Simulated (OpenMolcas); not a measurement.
# P2 (diphosphorus): CCSD(T)/3-21G (electric field -0.02 a.u., field axis y)

Aim: the energy change on altering one bond length of P2 (diphosphorus) at CCSD(T)/3-21G (electric field -0.02 a.u., field axis y), from 2 runs. 

The calculation is run with OpenMolcas 26.06.

4 further runs of the same task are left out: 1 that didn't finish, 3 set aside as unsound or not needed.

**What is known from experiment.**

Diphosphorus, P₂: measured properties of the free molecule

All the values here are for P₂ in the gas and are taken from reference works.

Spectroscopy gives the geometry and the vibration of the molecule in its electronic ground state, X ¹Σg⁺. Ultraviolet spectroscopy puts the equilibrium P–P distance at 1.8931 Å [8]. Other compiled equilibrium distances are 1.8939 Å [5] and 1.89 Å [7], so the two more closely quoted lengths differ by 0.0008 Å. The harmonic vibrational constant ωₑ is given as 780.89 cm⁻¹ [5] and 780.8 cm⁻¹ [7]. Both are harmonic constants, to be compared with a calculated harmonic frequency; the observed fundamental lies a few cm⁻¹ lower because the bond is anharmonic.

Ionisation of the neutral molecule requires 10.53 eV [9] or 10.56 eV [7], a difference of 0.03 eV.

For dissociation into two phosphorus atoms, the energy D₀ of the ground state is 5.031 eV [5]. A second compilation gives a dissociation energy of 5.03 eV [6], and a third gives a P–P bond energy of 117 kcal/mol [4], or about 5.1 eV. D₀ is counted from the lowest vibrational level, so the well depth from a static calculation has to be reduced by the zero-point energy, about 0.05 eV, before the two are compared.

Thermochemical data give the enthalpy of formation of the gas from white phosphorus. The compiled values are 144.0 ± 2 kJ/mol at 298.15 K [3] and 143.65 ± 2.1 kJ/mol [1], which agree well within their uncertainties. An older value, 33.82 kcal/mol at 298.15 K [2], is lower by roughly 2 kJ/mol. White phosphorus is not the most stable form of the element, and a calculation that takes black phosphorus as its reference should give a larger enthalpy of formation.

Sources

[1] a printed reference work, on standard thermodynamic properties of minerals and elements
[2] a printed reference work, on heats and free energies of formation of compounds
[3] a printed reference work, on standard thermochemical values of elements and compounds
[4] a printed reference work, on lone pairs, electronegativity and diatomic bond energies
[5] a printed reference work, on spectroscopic constants of diatomic molecules
[6] a printed reference work, on electron affinities and diatomic molecule dissociation energies
[7] a printed reference work, on atomic polarizabilities and spectroscopic constants of diatomic molecules
[8] a printed reference work, on gas-phase molecular structures of inorganic molecules
[9] a printed reference work, on ionic radii, ionisation potentials and electron affinities

This is context; the session makes no direct comparison.

**1. Starting point**

P2 has 2 atoms, charge 0, and is taken as a singlet. SMILES: `P#P`. Geometry: the measured bond length.

Bond lengths: P1–P2 1.893 Å.

**2. A single-point energy at CCSD(T)/3-21G (electric field -0.02 a.u., field axis y)**

test.input

```
>>> EXPORT MOLCAS_PRINT=2
&gateway
coord
2
angstrom
P        0.000000       0.000000       0.000000
P        0.000000       0.000000       1.893400
basis = 3-21G
group = NoSym
&seward
&ffpt
dipole
Y 0.02
&scf
prorbitals = 0
&rasscf
fileorb = $Project.ScfOrb
spin = 1
nactel = 0 0 0
inactive = 15
ras2 = 0
outorbitals = Canonical
orblisting = Nothing
&motra
jobiph
frozen = 10
&ccsdt
cct
triples = 2
iterations = 50
extrapolation = 5 4
```

Started as:

```console
$ export MOLCAS_MEM=1860
$ pymolcas test.input > test.log
```

Output:

```text
--- Start Module: gateway ---
[...]
--- Stop Module: gateway /rc=_RC_ALL_IS_WELL_ ---
[...]
      Basis functions           26
[...]
       Convergence after   7 Iterations
[...]
::    Total SCF energy                               -677.9796346507
[...]
      Total spin, S                                     0.0000000000
[...]
      Number of active orbitals                  0
[...]
      Spin quantum number                      0.0
[...]
      Active orbitals                            0
[...]
      Number of CSFs                             1
[...]
      Number of root(s) required                 1
[...]
      Convergence after  4 iterations
[...]
      Natural orbitals and occupation numbers for root  1
      ************************************************************************************************************************
      *                                                    Final results                                                     *
      ************************************************************************************************************************
[...]
::    RASSCF root number  1 Total energy:   -677.97963465
[...]
      Total electronic charge=   30.000000
      Total            charge=   -0.000000
[...]
      Dipole Moment (debye):
      Origin of the operator (angstrom)=    0.0000    0.0000    0.9467
                   X= -1.8003E-15               Y= -8.4951E-01               Z= -1.7450E-13           Total=  8.4951E-01
      Quadrupole Moment (debye*angstrom):
[...]
--- Start Module: motra ---
[...]
      *** WARNING: Default frozen orbitals is overwritten by user input.
      *** Default values:  10
[...]
--- Stop Module: motra /rc=_RC_ALL_IS_WELL_ ---
--- Start Module: ccsdt ---
[...]
      Convergence after                    12  Iterations
      Total energy (diff) :    -678.12266406       0.00000001
[...]
 METHOD                       : CCSD+T(CCSD)+<T3(1)WT1> = CCSD(T)
[...]
       CCSD     =      -678.1226640585352
[...]
--- Stop Module: ccsdt /rc=_RC_ALL_IS_WELL_ ---
[...]
```

Run time: 2.3 s. Hardware: 1 thread of Arm Neoverse V1, shared host; peak memory 0.37 GiB.

**3. The distorted shape**

test.inp

```
&GATEWAY
  Coord
  2
  angstrom
  P       -0.015884      -0.007058       0.063069
  P        0.003193      -0.055212       1.817462
  Basis=3-21G
  Group=NoSym

&SEWARD

&FFPT
  Dipole
  Y 0.02

&SCF
  PrOrbitals=0

&RASSCF
  FileOrb=$Project.ScfOrb
  Spin=1
  Nactel=0 0 0
  Inactive=15
  Ras2=0
  OutOrbitals=Canonical
  OrbListing=Nothing

&MOTRA
  JobIph
  Frozen=10

&CCSDT
  CCT
  Triples=2
  Iterations=50
  Extrapolation=5 4
```

Started as:

```console
$ export MOLCAS_MEM=1860
$ pymolcas test.inp > test.log
```

Output:

```text
--- Start Module: gateway ---
[...]
--- Stop Module: gateway /rc=_RC_ALL_IS_WELL_ ---
[...]
      Basis functions           26
[...]
       Convergence after   9 Iterations
[...]
::    Total SCF energy                               -677.9537191603
[...]
      Total spin, S                                     0.0000000000
[...]
      Number of active orbitals                  0
[...]
      Spin quantum number                      0.0
[...]
      Active orbitals                            0
[...]
      Number of CSFs                             1
[...]
      Number of root(s) required                 1
[...]
      Convergence after  4 iterations
[...]
      Natural orbitals and occupation numbers for root  1
      ************************************************************************************************************************
      *                                                    Final results                                                     *
      ************************************************************************************************************************
[...]
::    RASSCF root number  1 Total energy:   -677.95371916
[...]
      Total electronic charge=   30.000000
      Total            charge=   -0.000000
[...]
      Dipole Moment (debye):
      Origin of the operator (angstrom)=   -0.0063   -0.0311    0.9403
                   X=  6.3093E-04               Y= -8.6096E-01               Z=  5.8023E-02           Total=  8.6291E-01
      Quadrupole Moment (debye*angstrom):
[...]
--- Start Module: motra ---
[...]
      *** WARNING: Default frozen orbitals is overwritten by user input.
      *** Default values:  10
[...]
--- Stop Module: motra /rc=_RC_ALL_IS_WELL_ ---
--- Start Module: ccsdt ---
[...]
      Convergence after                    12  Iterations
      Total energy (diff) :    -678.08612228      -0.00000009
[...]
 METHOD                       : CCSD+T(CCSD)+<T3(1)WT1> = CCSD(T)
[...]
       CCSD     =      -678.0861222758023
[...]
--- Stop Module: ccsdt /rc=_RC_ALL_IS_WELL_ ---
[...]
```

Wall time 2.3 s (1 thread of Arm Neoverse V1, shared host); peak memory 0.37 GiB.

**4. Summary of results**

At CCSD(T)/3-21G (electric field -0.02 a.u., field axis y), 10 core orbitals frozen:

| quantity | value |
| --- | --- |
| first shape: total energy | -678.12762 Eh |
| first shape: dipole moment (mean-field density) | 0.85 D |
| first shape: HOMO–LUMO gap (Hartree–Fock orbitals) | 10.68 eV |
| first shape: correlation energy (10 core orbitals frozen) | -148.0 mEh |
| first shape: (T) correction | -4.95 mEh |
| distorted shape: total energy | -678.09013 Eh |
| distorted shape: dipole moment (mean-field density) | 0.86 D |
| distorted shape: HOMO–LUMO gap (Hartree–Fock orbitals) | 11.59 eV |
| distorted shape: correlation energy (10 core orbitals frozen) | -136.4 mEh |
| distorted shape: (T) correction | -4.01 mEh |
| energy change with the P1–P2 bond shortened from 1.893 to 1.755 Å | 1.020 eV |

In words: With the P1–P2 bond shortened from 1.893 to 1.755 Å the energy rises by 1.02 eV (24 kcal/mol). The first shape isn't relaxed at this level, so the change isn't measured from a minimum. The triples (first shape) make up 3.3 % of the correlation energy. The triples (distorted shape) make up 2.9 % of the correlation energy.
